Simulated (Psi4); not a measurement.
# NClO (nitrosyl chloride) at B2PLYP/cc-pCVTZ (density fitting, density fitting for correlation, sweep point 4)

Aim: the vertical ionisation energy of NClO (nitrosyl chloride) at B2PLYP/cc-pCVTZ (density fitting, density fitting for correlation, sweep point 4), from 2 runs. 

Program for the calculation: Psi4 1.11.

**Experimental background.**

Nitrosyl chloride is a bent triatomic molecule in which nitrogen is the central atom, bonded to oxygen and to chlorine. The properties below refer to the gas and are compiled values from reference works.

The Cl–N–O angle is 113.3° in the r0 structure, which is an effective geometry for the ground vibrational level [6]. The rotational constants of that level are A0 = 2.849 cm⁻¹, B0 = 0.191 cm⁻¹ and C0 = 0.179 cm⁻¹ [6]. Since B0 and C0 differ by only 0.012 cm⁻¹ while A0 is some fifteen times larger, the molecule is a near-prolate asymmetric top. Its total dipole moment is 1.9 D [5], and its first ionisation energy is 10.87 ± 0.01 eV [4].

The enthalpy of formation of the gas from the elements is 51.71 kJ/mol at 298.15 K [1]; a second work lists the standard value as 51.7 kJ/mol [3]. For the ideal gas at 0 K it is 12.83 ± 0.2 kcal/mol [2], or about 54 kJ/mol. The difference of about 2 kJ/mol between the two temperatures is in line with the heat contents involved, as the elements together take up slightly more heat on warming than the compound does. Zero-point motion makes the 0 K enthalpy higher, by roughly 0.7 kcal/mol, than the static energy difference between the molecule and its elements.

Sources

[1] a printed reference work, on standard thermodynamic data of inorganic substances
[2] a printed reference work, on enthalpies of formation of small gas molecules
[3] a printed reference work, on standard thermodynamic properties of inorganic substances
[4] a printed reference work, on gas-phase ionization energies and ion thermochemistry of chlorine compounds
[5] a printed reference work, on dielectric and surface properties of inorganic substances
[6] a printed reference work, on rotational constants and geometry of small molecules

This is context; the session makes no direct comparison.

### 1 The structure to begin with

NClO has 3 atoms, charge 0, and is taken as a singlet. As SMILES, `O=NCl`. The coordinates come from a PBE0-D4/def2-TZVP relaxation.

Bond lengths: O1–N2 1.127 Å, N2–Cl3 1.944 Å. Angles: O1–N2–Cl3 113.9°.

### 2 A single-point energy at B2PLYP/cc-pCVTZ (density fitting, density fitting for correlation, sweep point 4)

Contents of clno.dat:

```
memory 1.6 GB

molecule {
  O      1.000080    -0.338330     0.513880
  N      0.052050    -0.599550    -0.035840
  Cl    -1.052130     0.937900    -0.478040
  symmetry c1
}

set globals {
  basis cc-pCVTZ
  puream true
  scf_type df
  dft_radial_points 99
  dft_spherical_points 590
  num_frozen_docc 0
}

energy('b2plyp')
print_variables()
```

Command:

```
$ psi4 -n 1 clno.dat clno.out
```

clno.out:

```text
[...]
  Running in c1 symmetry.
[...]
  Nuclear repulsion =   86.249462462367376
[...]
  Multiplicity = 1
[...]
  Nalpha       = 16
  Nbeta        = 16
[...]
    Number of basis functions: 145
[...]
   @DF-RKS iter   1:  -589.68887512284823   -4.23902e-01   2.74435e-03 DIIS/ADIIS
[...]
   @DF-RKS iter   9:  -589.73848094242817   -8.77109e-08   5.48991e-07 DIIS
[...]
    Orbital Energies [Eh]
    ---------------------
    Doubly Occupied:
       1A   -102.902383     2A    -19.908819     3A    -15.092132
       4A     -9.908947     5A     -7.547716     6A     -7.543056
       7A     -7.542318     8A     -1.473483     9A     -0.950136
      10A     -0.814652    11A     -0.657644    12A     -0.639608
      13A     -0.639137    14A     -0.380194    15A     -0.377026
      16A     -0.356530
[...]
  @DF-RKS Final Energy:  -589.73848094242817
   => Energetics <=
    Nuclear Repulsion Energy =             86.2494624623673758
    One-Electron Energy =                -983.6206772259849913
    Two-Electron Energy =                 328.4432185638164015
    DFT Exchange-Correlation Energy =     -20.8104847426268336
    Empirical Dispersion Energy =           0.0000000000000000
    VV10 Nonlocal Energy =                  0.0000000000000000
    Total Energy =                       -589.7384809424281684
[...]
 Multipole Moments:
 ------------------------------------------------------------------------------------
     Multipole            Electronic (a.u.)      Nuclear  (a.u.)        Total (a.u.)
 ------------------------------------------------------------------------------------
 L = 1.  Multiply by 2.5417464519 to convert [e a0] to [Debye]
 Dipole X            :         -0.2195701            0.7519124            0.5323423
 Dipole Y            :          0.1051482           -0.5940577           -0.4889095
 Dipole Z            :         -0.0000000            0.0000000           -0.0000000
 Magnitude           :                                                    0.7227869
[...]
```

Run time: 9.6 s. Hardware: 1 thread of Intel Xeon at 2.70GHz, shared host; peak memory 0.81 GiB.

### 3 The doublet cation at the same level

Contents of calc.inp:

```
memory 1600 mb

molecule mol {
  1 2
  O      1.000080    -0.338330     0.513880
  N      0.052050    -0.599550    -0.035840
  Cl    -1.052130     0.937900    -0.478040
  symmetry c1
}

set {
  basis                cc-pCVTZ
  reference            uks
  puream               true
  scf_type             df
  dft_radial_points    99
  dft_spherical_points 590
  num_frozen_docc      0
  maxiter              100
}

energy("b2plyp")
```

Command:

```
$ psi4 -n 1 calc.inp calc.out
```

calc.out:

```text
[...]
  Running in c1 symmetry.
[...]
  Nuclear repulsion =   86.249462462367376
[...]
  Multiplicity = 2
[...]
  Nalpha       = 16
  Nbeta        = 15
[...]
    Number of basis functions: 145
[...]
   @DF-UKS iter   1:  -589.24315677010895    2.18166e-02   3.03190e-03 DIIS/ADIIS
[...]
   @DF-UKS iter  18:  -589.33681436443021   -4.57649e-07   4.37809e-07 DIIS
[...]
   @S^2 Observed:                8.069277820E-01
[...]
    Orbital Energies [Eh]
    ---------------------
    Alpha Occupied:
       1A   -103.255422     2A    -20.267770     3A    -15.427666
       4A    -10.257224     5A     -7.908416     6A     -7.887793
       7A     -7.886984     8A     -1.802776     9A     -1.285701
      10A     -1.139857    11A     -0.993917    12A     -0.966362
      13A     -0.953501    14A     -0.714268    15A     -0.687792
      16A     -0.687061
    Alpha Virtual:
      17A     -0.376063    18A     -0.336404    19A      0.007532
      20A      0.109265    21A      0.143581    22A      0.146293
      23A      0.159646    24A      0.162975    25A      0.185245
[...]
  @DF-UKS Final Energy:  -589.33681436443021
   => Energetics <=
    Nuclear Repulsion Energy =             86.2494624623673758
    One-Electron Energy =                -973.1717549771911990
    Two-Electron Energy =                 318.2075721710931475
    DFT Exchange-Correlation Energy =     -20.6220940206996453
    Empirical Dispersion Energy =           0.0000000000000000
    VV10 Nonlocal Energy =                  0.0000000000000000
    Total Energy =                       -589.3368143644302108
[...]
 Multipole Moments:
 ------------------------------------------------------------------------------------
     Multipole            Electronic (a.u.)      Nuclear  (a.u.)        Total (a.u.)
 ------------------------------------------------------------------------------------
 L = 1.  Multiply by 2.5417464519 to convert [e a0] to [Debye]
 Dipole X            :         -0.3065998            0.7519124            0.4453126
 Dipole Y            :          0.1627023           -0.5940577           -0.4313554
 Dipole Z            :         -0.0000000            0.0000000           -0.0000000
 Magnitude           :                                                    0.6199764
[...]
```

Wall time 22 s (1 thread of Intel Xeon at 2.70GHz, shared host); peak memory 0.81 GiB.

### 4 What came out

At B2PLYP/cc-pCVTZ (density fitting, density fitting for correlation, sweep point 4):

| quantity | value |
| --- | --- |
| singlet NClO: total energy | -590.07996 Eh |
| singlet NClO: HOMO energy (SCF part's orbitals) | -9.70 eV |
| singlet NClO: LUMO energy (SCF part's orbitals) | -1.82 eV |
| singlet NClO: HOMO–LUMO gap (SCF part's orbitals) | 7.88 eV |
| doublet cation: total energy | -589.66792 Eh |
| doublet cation: HOMO energy (SCF part's orbitals) (highest over α and β) | -18.28 eV |
| doublet cation: LUMO energy (SCF part's orbitals) (lowest over α and β) | -12.17 eV |
| doublet cation: ⟨S²⟩ | 0.807 |
| vertical ionisation energy (to the doublet cation) | 11.212 eV |

In words: The vertical ionisation energy comes to 11.21 eV (259 kcal/mol). The negative HOMO energy of the first species, 9.70 eV, lies 1.51 eV below that difference.
